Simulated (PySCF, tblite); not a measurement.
**glyoxal (C₂H₂O₂): isotopologues and vibrational averages**

How do isotopes change the rotational constants and shieldings of glyoxal (C₂H₂O₂) (`O=CC=O`)?

Computed with tblite 0.8.0 (tight binding) and PySCF 2.14.0 (DFT, with response routines of our own); each step states its level. Atoms count from 0 throughout.

**What is known from experiment.**

The structural and thermochemical values given here for gaseous glyoxal are compiled in reference works.

Electron diffraction combined with ultraviolet spectroscopic data gives $r_g$ bond lengths of $1.526 \pm 0.003$ Å for C–C, $1.212 \pm 0.002$ Å for C=O and $1.132 \pm 0.008$ Å for C–H [1]. The accompanying angles are $121.2 \pm 0.2^\circ$ for C–C=O and $112.2 \pm 1.7^\circ$ for H–C–C [1].

Ultraviolet spectroscopy gives a C–H length $r_0$ of $1.109 \pm 0.008$ Å in the ground state $X\,^1A_g$ and $1.115 \pm 0.01$ Å in the excited state $A\,^1A_u$ [1]. The two states thus agree within their uncertainties. The ground-state $r_0$ is 0.023 Å shorter than $r_g$, and the different definitions probably account for much of this: $r_g$ is a thermal average of the internuclear distance, whereas $r_0$ is an effective length derived from ground-state rotational constants. Anharmonic stretching makes the C–H $r_g$ longer than the equilibrium distance by roughly 0.02 Å.

The standard enthalpy of formation of the gas from the elements is $-212$ kJ/mol [2]. A comparison with electronic energies requires thermal terms and the zero-point energy, which is roughly 90 kJ/mol for the molecule and is partly offset by that of the elements.

Sources

[1] a printed reference work, on structures of free polyatomic molecules
[2] a printed reference work, on standard thermodynamic properties of inorganic and organic substances

This is context; the session makes no direct comparison.

### 1 The molecule as given

6 atoms, charge 0, multiplicity 1; geometry from: force field or distance geometry start.

Bonds of the start (Å): C1–C2 1.42, C1–H4 1.08, C2–H5 1.10, C2–O3 1.32, O0–C1 1.29.

### 2 GFN2-xTB relaxation, lowest of a short conformer search

What the job is given:

```
{"job": {"xc": "GFN2-xTB", "basis": "xTB", "kind": "relax"}, "charge": 0, "multiplicity": 1}
O      1.589300    -0.849000    -0.086900
C      0.701700     0.089300    -0.073000
C     -0.691000    -0.146100     0.032300
O     -1.457300     0.927200     0.032200
H      1.077400     1.099000     0.000800
H     -1.207700    -1.112300     0.008300
```

The run is started by

```bash
OMP_NUM_THREADS=1 python ens_run.py task.json out
```

One launch serves the whole session.

The log of the run:

```text
step      E/eV     max force
  0    -362.61398    7.310
  1    -363.04143    6.983
  2    -363.39248    2.329
  3    -363.44415    0.719
  4    -363.45381    0.581
  5    -363.45841    0.591
  6    -363.46312    0.312
  7    -363.46707    0.235
  8    -363.46987    0.339
  9    -363.47367    0.312
 10    -363.47549    0.157
 11    -363.47656    0.123
 12    -363.47739    0.124
 13    -363.47821    0.127
 14    -363.47863    0.060
 15    -363.47880    0.039
 16    -363.47887    0.035
 17    -363.47890    0.024
 18    -363.47891    0.008
 19    -363.47891    0.004
 20    -363.47891    0.003
```

Relaxing gained 0.865 eV and moved the atoms by 0.08 Å on average (rms).

### 3 Tight optimisation and Hessian

What the job is given:

```
{"job": {"xc": "B3LYP", "basis": "pcSseg-1", "grid": 2, "temperatures": [200, 500], "kind": "geom"}, "charge": 0, "multiplicity": 1}
O      1.495948    -0.871976    -0.095519
C      0.757466     0.068209    -0.036900
C     -0.753231    -0.065552     0.009367
O     -1.492701     0.875144     0.041966
H      1.110650     1.114407    -0.013209
H     -1.105642    -1.112271     0.007997
```

The log of the run:

```text
step   0  E = -6198.9484991 eV  max force = 0.73639
step   1  E = -6198.9625795 eV  max force = 0.20311
step   2  E = -6198.9608798 eV  max force = 0.10133
step   3  E = -6198.9638741 eV  max force = 0.08150
step   4  E = -6198.9639946 eV  max force = 0.01286
step   5  E = -6198.9640045 eV  max force = 0.00168
step   6  E = -6198.9640047 eV  max force = 0.00032
step   7  E = -6198.9640047 eV  max force = 0.00032
step   8  E = -6198.9640047 eV  max force = 0.00019
harmonic wavenumbers (cm-1): 139.4 337.6 555.7 817.5 1060.0 1076.0 1328.6 1375.7 1801.6 1807.2 2924.1 2930.6
```

Run time: 1.8 min. Hardware: 1 thread of Intel Xeon Platinum 8375C at 2.90GHz, shared host; peak memory 0.43 GiB.

### 4 Displacements along the modes, parent

What the job is given:

```
{"job": {"xc": "B3LYP", "basis": "pcSseg-1", "grid": 2, "temperatures": [200, 500], "kind": "vib", "mass_numbers": [16, 12, 12, 16, 1, 1]}, "charge": 0, "multiplicity": 1}
O      1.490404    -0.877929    -0.083077
C      0.761068     0.078936    -0.037343
C     -0.756904    -0.076282     0.008573
O     -1.486240     0.880583     0.054304
H      1.121056     1.130869    -0.024974
H     -1.116893    -1.128215    -0.003780
```

The log of the run:

```text
mode    cm-1    km/mol   phi_rrr   E(+)/cm-1  E(-)/cm-1
  1    139.37    33.55       0.0      28.70      28.70
  2    337.63    54.42      -0.0      61.63      61.63
  3    555.67     0.00      91.9     103.41      96.72
  4    817.48     0.59       0.2     149.08     149.04
  5   1059.97     0.00     217.4     198.82     183.13
  6   1075.95     0.00       0.3     194.32     194.15
  7   1328.58     7.19      -0.0     239.50     239.51
  8   1375.70     0.00     -73.2     245.34     250.40
  9   1801.63   193.59       0.4     324.79     324.78
 10   1807.20     0.00     406.4     340.36     311.10
 11   2924.07   140.24      -1.9     529.24     529.37
 12   2930.61     0.00    1374.7     579.77     481.03
```

It took 80 s on 1 thread of Intel Xeon Platinum 8375C at 2.90GHz, shared host; peak memory 0.43 GiB.

### 5 Displacements along the modes, 2H at atom 4

What the job is given:

```
{"job": {"xc": "B3LYP", "basis": "pcSseg-1", "grid": 2, "temperatures": [200, 500], "kind": "vib", "mass_numbers": [16, 12, 12, 16, 2, 1]}, "charge": 0, "multiplicity": 1}
O      1.490404    -0.877929    -0.083077
C      0.761068     0.078936    -0.037343
C     -0.756904    -0.076282     0.008573
O     -1.486240     0.880583     0.054304
H      1.121056     1.130869    -0.024974
H     -1.116893    -1.128215    -0.003780
```

The log of the run:

```text
mode    cm-1    km/mol   phi_rrr   E(+)/cm-1  E(-)/cm-1
  1    135.16    31.57      -0.5      27.95      27.95
  2    323.39    49.13       3.1      59.12      58.90
  3    549.97     0.19      89.4     102.29      95.78
  4    705.00     0.02      -0.1     127.97     128.02
  5    975.08     5.41      76.4     178.41     172.81
  6   1025.82     0.31       0.2     185.52     185.38
  7   1088.89     2.34     146.4     201.41     190.92
  8   1353.66     2.91      88.3     247.37     241.20
  9   1781.74   111.30    -511.5     303.10     339.90
 10   1802.95    71.10    -570.1     304.95     345.94
 11   2170.88    60.73    1174.1     435.89     351.60
 12   2927.35    69.82    1958.3     603.05     462.60
```

Wall time 79 s (1 thread of Intel Xeon Platinum 8375C at 2.90GHz, shared host); peak memory 0.43 GiB.

### 6 Displacements along the modes, 18O at atom 0

What the job is given:

```
{"job": {"xc": "B3LYP", "basis": "pcSseg-1", "grid": 2, "temperatures": [200, 500], "kind": "vib", "mass_numbers": [18, 12, 12, 16, 1, 1]}, "charge": 0, "multiplicity": 1}
O      1.490404    -0.877929    -0.083077
C      0.761068     0.078936    -0.037343
C     -0.756904    -0.076282     0.008573
O     -1.486240     0.880583     0.054304
H      1.121056     1.130869    -0.024974
H     -1.116893    -1.128215    -0.003780
```

The log of the run:

```text
mode    cm-1    km/mol   phi_rrr   E(+)/cm-1  E(-)/cm-1
  1    137.68    32.74       0.1      28.32      28.33
  2    333.62    53.14       0.2      60.90      60.88
  3    544.79     0.05      88.2     101.32      94.88
  4    817.05     0.63       0.2     149.01     148.97
  5   1058.78     0.00    -220.3     182.82     198.72
  6   1075.05     0.00       0.3     194.16     193.99
  7   1326.39     6.74      -9.6     238.78     239.45
  8   1371.41     0.10     -74.9     244.51     249.69
  9   1765.00   116.02     534.6     337.79     299.32
 10   1804.90    73.28     566.4     346.15     305.42
 11   2924.06   140.14       3.7     529.44     529.16
 12   2930.60     0.00    1374.8     579.77     481.02
```

Run time: 79 s. Hardware: 1 thread of Intel Xeon Platinum 8375C at 2.90GHz, shared host; peak memory 0.43 GiB.

### 7 Displacements along the modes, 13C at atom 1, 2H at atom 4

What the job is given:

```
{"job": {"xc": "B3LYP", "basis": "pcSseg-1", "grid": 2, "temperatures": [200, 500], "kind": "vib", "mass_numbers": [16, 13, 12, 16, 2, 1]}, "charge": 0, "multiplicity": 1}
O      1.490404    -0.877929    -0.083077
C      0.761068     0.078936    -0.037343
C     -0.756904    -0.076282     0.008573
O     -1.486240     0.880583     0.054304
H      1.121056     1.130869    -0.024974
H     -1.116893    -1.128215    -0.003780
```

The log of the run:

```text
mode    cm-1    km/mol   phi_rrr   E(+)/cm-1  E(-)/cm-1
  1    134.41    31.22      -0.5      27.82      27.81
  2    321.00    48.45      -3.3      58.45      58.68
  3    547.13     0.18      89.3     101.78      95.27
  4    697.25     0.00      -0.1     126.55     126.59
  5    973.36     5.35      84.5     178.39     172.21
  6   1018.44     0.22       0.2     184.27     184.12
  7   1069.82     2.23     138.8     197.70     187.76
  8   1353.65     2.91     -88.3     241.20     247.37
  9   1745.22    90.01    -527.6     295.98     333.94
 10   1802.47    90.27    -582.7     304.45     346.34
 11   2153.34    56.29    1182.2     433.04     348.18
 12   2927.31    69.76    1958.5     603.05     462.58
```

Run time: 79 s. Hardware: 1 thread of Intel Xeon Platinum 8375C at 2.90GHz, shared host; peak memory 0.43 GiB.

### 8 Displacements along the modes, 13C at atom 1

What the job is given:

```
{"job": {"xc": "B3LYP", "basis": "pcSseg-1", "grid": 2, "temperatures": [200, 500], "kind": "vib", "mass_numbers": [16, 13, 12, 16, 1, 1]}, "charge": 0, "multiplicity": 1}
O      1.490404    -0.877929    -0.083077
C      0.761068     0.078936    -0.037343
C     -0.756904    -0.076282     0.008573
O     -1.486240     0.880583     0.054304
H      1.121056     1.130869    -0.024974
H     -1.116893    -1.128215    -0.003780
```

The log of the run:

```text
mode    cm-1    km/mol   phi_rrr   E(+)/cm-1  E(-)/cm-1
  1    138.22    33.00       0.0      28.44      28.45
  2    334.80    53.54       0.3      61.12      61.10
  3    552.44     0.00      91.8     102.82      96.14
  4    814.60     0.69       0.2     148.56     148.52
  5   1042.76     0.02     210.7     195.47     180.27
  6   1066.07     0.01       0.3     192.56     192.39
  7   1325.40     6.90       3.4     239.05     238.83
  8   1373.83     0.03      70.5     249.97     245.10
  9   1763.11   100.16    -563.6     297.99     338.54
 10   1804.42    89.65     578.5     346.53     304.93
 11   2917.18   109.00   -1610.8     472.16     587.72
 12   2928.40    28.97    1734.2     594.15     469.73
```

It took 77 s on 1 thread of Intel Xeon Platinum 8375C at 2.90GHz, shared host; peak memory 0.43 GiB.

### 9 Displacements along the modes, 18O at atom 0, 2H at atom 4

What the job is given:

```
{"job": {"xc": "B3LYP", "basis": "pcSseg-1", "grid": 2, "temperatures": [200, 500], "kind": "vib", "mass_numbers": [18, 12, 12, 16, 2, 1]}, "charge": 0, "multiplicity": 1}
O      1.490404    -0.877929    -0.083077
C      0.761068     0.078936    -0.037343
C     -0.756904    -0.076282     0.008573
O     -1.486240     0.880583     0.054304
H      1.121056     1.130869    -0.024974
H     -1.116893    -1.128215    -0.003780
```

The log of the run:

```text
mode    cm-1    km/mol   phi_rrr   E(+)/cm-1  E(-)/cm-1
  1    133.62    30.85      -0.7      27.69      27.68
  2    319.98    48.18      -2.7      58.29      58.47
  3    539.22     0.05      86.1     100.24      93.96
  4    704.01     0.01      -0.1     127.80     127.84
  5    972.14     5.37      72.2     177.74     172.44
  6   1025.20     0.27       0.2     185.42     185.27
  7   1084.42     1.86     148.5     200.68     190.04
  8   1352.87     3.05     -88.4     241.06     247.23
  9   1742.91    97.09    -501.9     296.44     332.55
 10   1802.80    82.16    -579.4     304.61     346.27
 11   2169.75    59.22    1183.8     436.06     351.08
 12   2927.33    69.75    1958.4     603.05     462.59
```

It took 78 s on 1 thread of Intel Xeon Platinum 8375C at 2.90GHz, shared host; peak memory 0.43 GiB.

(Continued in part 2 of 2.)
